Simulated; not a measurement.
# wB97M-V/aug-cc-pVDZ run of GeCl2 (SMILES Cl[Ge]Cl)

Aim: the vertical ionisation energy of GeCl2 at wB97M-V/aug-cc-pVDZ, from 2 runs. 

The results are computed with an electronic-structure code.

36 further runs of the same task are left out: 36 set aside as unsound or not needed.

**Experimental background.**

The values below come from reference works and concern the single bent molecule, in the gas except where a matrix is named.

Gas electron diffraction gives a Ge–Cl bond length of 2.183 Å and a Cl–Ge–Cl angle of 100.3° [2]. Both are thermal averages. Vibrational averaging makes the diffraction distance longer than the equilibrium distance r_e, by roughly 0.01 Å here, so it does not allow a direct test of r_e at the level of thousandths of an ångström.

For the ¹A₁ ground state in the gas, the symmetric stretch ν₁ is 391 cm⁻¹ and the bend ν₂ is 159 cm⁻¹ [3]. Raman spectra of the molecule isolated in solid N₂ at 5 K give ν₁ = 390 cm⁻¹ and ν₃ = 362 cm⁻¹ [4]. The ν₃ value thus belongs to a molecule perturbed by its host and is a looser guide to the free one.

The origin T₀₀ of the transition from ¹A₁ to the triplet ³B₁ lies at 22315.0 cm⁻¹ [3]. It connects vibrational ground levels, so its counterpart is an adiabatic singlet–triplet separation with zero-point energies included, not a vertical excitation.

The enthalpy of formation of the gas from the elements at 298 K is −171 ± 5 kJ/mol [1], which allows a check on energies only to within that margin.

Sources

[1] a printed reference work, on enthalpies of formation of free radicals
[2] a printed reference work, on gas-phase molecular structures, bond lengths and angles
[3] a printed reference work, on spectroscopy of triatomic heavy carbene analogs
[4] a printed reference work, on Raman vibrational frequencies of matrix-isolated small molecules

The runs below aren't set against these values.

## Step 1: Starting point

The species is GeCl2 (3 atoms), meant as a singlet with charge 0. SMILES: `Cl[Ge]Cl`. Geometry: relaxed at PBE0-D4/def2-TZVP.

Bond lengths: Cl1–Ge2 2.182 Å, Ge2–Cl3 2.182 Å. Angles: Cl1–Ge2–Cl3 100.0°.

## Step 2: A single-point energy at wB97M-V/aug-cc-pVDZ

input.yaml reads:

```yaml
crystal:
  periodic: [false, false, false]
  atoms:
    - symbol: Cl
      position_ang: [-0.065420, -1.681680, 0.422740]
    - symbol: Ge
      position_ang: [-0.421210, 0.067170, -0.832020]
    - symbol: Cl
      position_ang: [0.486630, 1.614500, 0.409270]
basis:
  gaussian:
    orbitals: aug-cc-pVDZ
hamiltonian:
  xc: {name: wB97M-V}
accuracy: high
output: {orbitals: {seedname: orbitals}}
```

Run with:

```
dft run input.yaml --threads 1 --pin off --max-ram 3480MiB --events-out events.jsonl --progress --plain --runs-dir runs
```

The program printed:

```text
Warning: RAYON_NUM_THREADS=1 ignored (pool sized by the plan → 1); use --threads N
Functional definition: wB97M-V
  name "wB97M-V"
  parameter omega = 0.3/bohr
  parameter cx = 0.15
  parameter cx01 = 1.007
  parameter cx10 = 0.259
  parameter css00 = 0.443
  parameter css04 = -1.437
  parameter css10 = -4.535
  parameter css20 = -3.390
  parameter css43 = 4.278
  parameter cos00 = 1.000
  parameter cos10 = 1.358
  parameter cos20 = 2.924
  parameter cos21 = -8.812
  parameter cos60 = -1.390
  parameter cos61 = 9.142
  parameter b = 6.0
  parameter c = 0.01
  gx(w, u) = 1 - cx + cx01*u + cx10*w
  gss(w, u) = css00 + css04*u^4 + css10*w + css20*w^2 + css43*w^4*u^3
  gos(w, u) = cos00 + cos10*w + (cos20 + cos21*u)*w^2 + (cos60 + cos61*u)*w^6
  exchange = spin_sum(e_x_unif_sr(omega)*gx(b97_w, b97_u_x)) + cx*exact_x_sr(omega) + exact_x_lr(omega)
  correlation = spin_sum(e_c_pw_mod_same_spin*gss(b97_w, b97_u_same))
      + integral(e_c_pw_mod_opposite_spin*gos(b97_w_opposite, b97_u_opposite)) + vv10(b, c)
1751 factors; integrals over basis functions are off by at most 4.4e-9 eV
434 factors; integrals over basis functions are off by at most 1.6e-9 eV
mean field evaluation 1: about -81560.0409 eV, gradient 1.9e1 eV
mean field evaluation 2: about -81560.5044 eV, gradient 1.7e1 eV
mean field evaluation 4: about -81561.2814 eV, gradient 7.9e-1 eV
mean field evaluation 8: about -81561.3284 eV, gradient 2.4e-2 eV
mean field evaluation 16: about -81561.3284 eV, gradient 2.1e-5 eV
mean field -81561.32836584 eV, -2997.3235331906 hartree, gradient 8.4e-8 eV, S^2 0.000000; 0 other end points of the search recorded, 0 dependent functions left out
reference -81561.32837106 eV, -2997.3235333824 hartree; 33, 33 occupied and 57, 57 virtual orbitals, 1751 factors
Total energy: -81561.32837106 eV, -2997.3235333824 hartree
```

Run time: 58 s. Hardware: 1 thread of Arm Neoverse V2, shared host; peak memory 0.58 GiB.

## Step 3: The doublet cation, same level

molecule.yaml reads:

```yaml
crystal:
  periodic: [false, false, false]
  atoms:
    - {symbol: Cl, position_ang: [-0.065420, -1.681680, 0.422740]}
    - {symbol: Ge, position_ang: [-0.421210, 0.067170, -0.832020]}
    - {symbol: Cl, position_ang: [0.486630, 1.614500, 0.409270]}
basis:
  gaussian:
    orbitals: aug-cc-pVDZ
total_charge: 1
magnetization:
  spin_polarized: true
  initial_magnetization: 1
hamiltonian:
  xc: {name: wB97M-V}
accuracy: high
output: {orbitals: {seedname: orbitals}}
```

Run with:

```
dft run molecule.yaml --threads 1 --pin off --max-ram 3480MiB --events-out events.jsonl --progress --plain --runs-dir runs
```

The program printed, shortened:

```text
Warning: RAYON_NUM_THREADS=1 ignored (pool sized by the plan → 1); use --threads N
[... 2 set-up lines as earlier in the session ...]
[...]
  gx(w, u) = 1 - cx + cx01*u + cx10*w
  gss(w, u) = css00 + css04*u^4 + css10*w + css20*w^2 + css43*w^4*u^3
  gos(w, u) = cos00 + cos10*w + (cos20 + cos21*u)*w^2 + (cos60 + cos61*u)*w^6
[...]
      + integral(e_c_pw_mod_opposite_spin*gos(b97_w_opposite, b97_u_opposite)) + vv10(b, c)
1753 factors; integrals over basis functions are off by at most 4.4e-9 eV
434 factors; integrals over basis functions are off by at most 1.6e-9 eV
[...]
mean field -81550.85090576 eV, -2996.9384936344 hartree, gradient 4.9e-8 eV, S^2 0.760125; 3 other end points of the search recorded, 0 dependent functions left out
reference -81550.85091375 eV, -2996.9384939284 hartree; 33, 32 occupied and 57, 58 virtual orbitals, 1753 factors
Total energy: -81550.85091375 eV, -2996.9384939284 hartree
```

Wall time 2 min (1 thread of Arm Neoverse V2, shared host); peak memory 1 GiB.

## Step 4: Summary of results

At wB97M-V/aug-cc-pVDZ:

| quantity | value |
| --- | --- |
| singlet GeCl2: total energy | -2997.32353 Eh |
| singlet GeCl2: HOMO energy | -10.29 eV |
| singlet GeCl2: LUMO energy | -1.27 eV |
| singlet GeCl2: HOMO–LUMO gap | 9.02 eV |
| doublet cation: total energy | -2996.93849 Eh |
| doublet cation: HOMO energy (highest over α and β) | -17.27 eV |
| doublet cation: LUMO energy (lowest over α and β) | -10.70 eV |
| doublet cation: ⟨S²⟩ | 0.760 |
| vertical ionisation energy (to the doublet cation) | 10.477 eV |

In words: The vertical ionisation energy comes to 10.48 eV (1011 kJ/mol). The negative HOMO energy of the first species, 10.29 eV, lies 0.19 eV below that difference.
